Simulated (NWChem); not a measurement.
# One shape, several levels: doublet [Li2]+

We compute a comparison of 4 runs (UHF/STO-3G, UHF/3-21G, UB3LYP/6-31G*) of doublet [Li2]+. 

Program for the calculation: NWChem 7.3.0.

**What is known from experiment.**

Li₂ (dilithium), free molecule: measured properties

In its X ¹Σg⁺ ground state, gas-phase Li₂ is held together by a single long, weak σ bond formed mainly from the two 2s electrons, and the values that follow, all from reference works, describe that bond and the response of its electrons.

The equilibrium bond length is given as 2.673 Å [10], 2.672 Å [7] and 2.67 Å [9], from spectroscopy. The rotational constant Bₑ is 0.6726 cm⁻¹ [10] or 0.672 cm⁻¹ [9], and a further work gives B as 0.67 cm⁻¹ [11]. Taken with the bond length, these constants correspond to ⁷Li₂; for ⁶Li₂ the same bond length would give a Bₑ about 17% larger.

The harmonic stretching wavenumber is 351.4 cm⁻¹ [9] or, rounded, 351 cm⁻¹ [8]. The 351.3 cm⁻¹ given for the Li–Li stretch [7] is also the harmonic constant, not the observed fundamental, and matches these. The harmonic constant is the one to set beside a calculated harmonic frequency, with the mass of ⁷Li used for both atoms.

The weakness of the bond shows in its dissociation energy. Spectroscopic data give D₀, counted from the ground vibrational level, as 8342 cm⁻¹ [5], or about 100 kJ/mol. Another compiled value is 101.0 ± 1.2 kJ/mol [6], and a third, 105 kJ/mol [4], is somewhat above the usual D₀. For comparison with calculation, D₀ is the best defined of the three, but it already includes the zero-point energy: the depth of the potential well, Dₑ, is larger by about 2 kJ/mol.

Removing one electron from the dimer takes 5.1127 ± 0.0003 eV [2], in agreement with a compiled 5.11 eV [1]. A lower figure of 4.96 eV [3] is an old value, about 0.15 eV below the other two, and is not a sound reference.

The diffuse bonding electrons also make the molecule highly polarizable. The average static dipole polarizability is 34 × 10⁻²⁴ cm³ [12], an older value, to be compared with one third of the trace of the calculated tensor.

Sources

[1] a printed reference work, on ionic radii, ionisation potentials and electron affinities
[2] a printed reference work, on gas-phase ionization energies and ion heats of formation
[3] a printed reference work, on Hartree-Fock wave functions of diatomic molecules
[4] a printed reference work, on bond dissociation and ionization energies of small molecules
[5] a printed reference work, on spectroscopic constants of ground-state diatomic molecules
[6] a printed reference work, on dissociation energies of small intermetallic molecules
[7] a printed reference work, on molecular spectroscopy data for small molecules
[8] a printed reference work, on vibrational spectra of diatomic molecules
[9] a printed reference work, on molecular orbitals and spectroscopic parameters of dimers
[10] a printed reference work, on spectroscopic constants of diatomic molecules
[11] a printed reference work, on rotational energy levels and spectroscopy of linear molecules
[12] a printed reference work, on average electric dipole polarizabilities of molecules

This is context; the session makes no direct comparison.

## Step 1: Starting point

[Li2]+: 2 atoms, total charge +1, spin state doublet. SMILES of the parent species: `[Li][Li]`. The bond length is the one measured for the parent species. That shape belongs to the parent species and isn't relaxed for this state.

Bond lengths: Li1–Li2 2.673 Å.

## Step 2: A single-point energy at UHF/STO-3G (run 1)

work.nw

```
start work
memory 2200 mb
charge 1
geometry units atomic noautosym nocenter noautoz
  Li     0.00000000     0.00000000     0.00000000
  Li     0.00000000     0.00000000     5.05104896
end
basis spherical bse
  * library STO-3G
end
scf
  doublet
  uhf
  thresh 1e-08
  maxiter 80
end
task scf
```

Run with:

```bash
$ nwchem work.nw > work.out
```

Standard output:

```text
[...]
  functions       =    10
[...]
  wavefunction    = UHF
[...]
         Total SCF energy =    -14.502475786406
      One electron energy =    -21.677220343002
      Two electron energy =      5.392936446782
 Nuclear repulsion energy =      1.781808109815
                       Sz =      0.5000
                 Sz(Sz+1) =      0.7500
                      S^2 =      0.7500
[...]
```

Wall time 0.62 s (1 thread of Intel Xeon Platinum 8488C (Sapphire Rapids), shared host); peak memory 0.099 GiB.

## Step 3: The energy at UHF/3-21G (run 2)

li2.nw

```
start li2
memory stack 880 mb heap 220 mb global 1100 mb
charge 1

geometry units angstroms noautosym nocenter noautoz
  Li    0.000000    0.000000    0.000000
  Li    0.000000    0.000000    2.672900
end

basis spherical bse
  * library 3-21G
end

scf
  doublet
  uhf
  thresh 1e-08
  maxiter 80
  print low
end

task scf energy
```

Run with:

```bash
$ nwchem li2.nw > li2.out
```

Standard output:

```text
[...]
  functions       =    18
[...]
  wavefunction    = UHF
[...]
         Total SCF energy =    -14.609717660272
      One electron energy =    -21.746610065797
      Two electron energy =      5.355084166910
 Nuclear repulsion energy =      1.781808238616
                       Sz =      0.5000
                 Sz(Sz+1) =      0.7500
                      S^2 =      0.7500
[...]
```

Run time: 0.65 s. Hardware: 1 thread of Intel Xeon Platinum 8488C (Sapphire Rapids), shared host; peak memory 0.099 GiB.

## Step 4: The energy at UB3LYP/6-31G(d) (spherical functions) (run 3)

run.nw

```
start run
title "lithium dimer"
memory total 2200 mb
charge 1

geometry noautosym nocenter noautoz
  Li    0.000000    0.000000    0.000000
  Li    0.000000    0.000000    2.672900
end

basis spherical bse
  * library 6-31G*
end

dft
  xc b3lyp
  mult 2
  grid xfine
  convergence energy 1e-08
  maxiter 100
  mulliken
end

task dft energy
```

Run with:

```bash
$ nwchem run.nw > run.out
```

Standard output:

```text
[...]
          Wavefunction type:  spin polarized.
          No. of atoms     :     2
          No. of electrons :     5
[...]
          Charge           :     1
          Spin multiplicity:     2
[...]
          AO basis - number of functions:    28
[...]
              XC Information
              --------------
                         B3LYP Method XC Potential
                     Hartree-Fock (Exact) Exchange  0.200
                        Slater Exchange Functional  0.800 local
                    Becke 1988 Exchange Functional  0.720 non-local
              Lee-Yang-Parr Correlation Functional  0.810
                  VWN I RPA Correlation Functional  0.190 local
[...]
 d= 0,ls=0.0,diis     1    -14.8104606911 -1.66D+01  5.94D-03  5.57D-03     0.4
[...]
 d= 0,ls=0.0,diis     6    -14.8177463872 -1.68D-11  7.62D-08  1.41D-13     1.8
[...]
         Total DFT energy =      -14.817746387153
      One electron energy =      -21.826336230911
           Coulomb energy =        8.807428290054
    Exchange-Corr. energy =       -3.580646684912
 Nuclear repulsion energy =        1.781808238616
[...]
      Total Density - Mulliken Population Analysis
     ---------------------------------------------
    Atom       Charge   Shell Charges
 -----------   ------   -------------------------------------------------------
    1 Li   3     2.50   2.00  0.30  0.16  0.08 -0.03  0.00
    2 Li   3     2.50   2.00  0.30  0.16  0.08 -0.03  0.00
[...]
      <S2> =      0.7500 (Exact =     0.7500)
[...]
```

It took 2.4 s on 1 thread of Intel Xeon Platinum 8488C (Sapphire Rapids), shared host; peak memory 0.11 GiB.

## Step 5: A single-point energy at UB3LYP/6-31G(d) (Cartesian functions) (run 4)

li2.xyz

```xyz
2

Li     0.000000     0.000000     0.000000
Li     0.000000     0.000000     2.672900
```

li2.nw

```
start li2
memory total 2200 mb
charge 1

geometry noautosym nocenter noautoz
   load format xyz li2.xyz
end

basis cartesian
   Li library 6-31G*
end

dft
   xc b3lyp
   mult 2
   grid xfine
   convergence energy 1e-08
   maxiter 100
   mulliken
end

task dft energy
```

Run with:

```bash
$ nwchem li2.nw > li2.out
```

Standard output:

```text
[...]
          Wavefunction type:  spin polarized.
          No. of atoms     :     2
          No. of electrons :     5
[...]
          Charge           :     1
          Spin multiplicity:     2
[...]
          AO basis - number of functions:    30
[...]
              XC Information
              --------------
                         B3LYP Method XC Potential
                     Hartree-Fock (Exact) Exchange  0.200
                        Slater Exchange Functional  0.800 local
                    Becke 1988 Exchange Functional  0.720 non-local
              Lee-Yang-Parr Correlation Functional  0.810
                  VWN I RPA Correlation Functional  0.190 local
[...]
 d= 0,ls=0.0,diis     1    -14.8087577008 -1.66D+01  1.48D-02  1.11D-02     0.4
[...]
 d= 0,ls=0.0,diis     6    -14.8178702511 -2.17D-10  1.03D-07  2.77D-13     2.0
[...]
         Total DFT energy =      -14.817870251131
      One electron energy =      -21.823093989692
           Coulomb energy =        8.801190943403
    Exchange-Corr. energy =       -3.577775443458
 Nuclear repulsion energy =        1.781808238616
[...]
      Total Density - Mulliken Population Analysis
     ---------------------------------------------
    Atom       Charge   Shell Charges
 -----------   ------   -------------------------------------------------------
    1 Li   3     2.50   2.00  0.31  0.15  0.07 -0.03 -0.01
    2 Li   3     2.50   2.00  0.31  0.15  0.07 -0.03 -0.01
[...]
      <S2> =      0.7500 (Exact =     0.7500)
[...]
```

Run time: 2.6 s. Hardware: 1 thread of Intel Xeon Platinum 8488C (Sapphire Rapids), shared host; peak memory 0.11 GiB.

## Step 6: The series

```
run                                level  iteration cap  module  energy (Eh)  HOMO energy (eV)  LUMO energy (eV)   ⟨S²⟩  wall time
  1                           UHF/STO-3G             80     scf   -14.502476            -11.66             -3.56  0.750     0.62 s
  2                            UHF/3-21G             80     scf   -14.609718                 –                 –  0.750     0.65 s
  3  UB3LYP/6-31G* (spherical functions)            100     dft   -14.817746             -9.54             -6.77  0.750      2.4 s
  4  UB3LYP/6-31G* (Cartesian functions)            100     dft   -14.817870             -9.54             -6.78  0.750      2.6 s
```

## Step 7: What came out

| quantity | value |
| --- | --- |
| run 4: total energy | -14.81787 Eh |
| run 4: HOMO energy (highest over α and β) | -9.54 eV |
| run 4: LUMO energy (lowest over α and β) | -6.78 eV |
| run 4: ⟨S²⟩ | 0.750 |

What this shows: In run 1 the basis is minimal, so the values are rough. All runs together took 6.2 s, the longest 2.6 s.
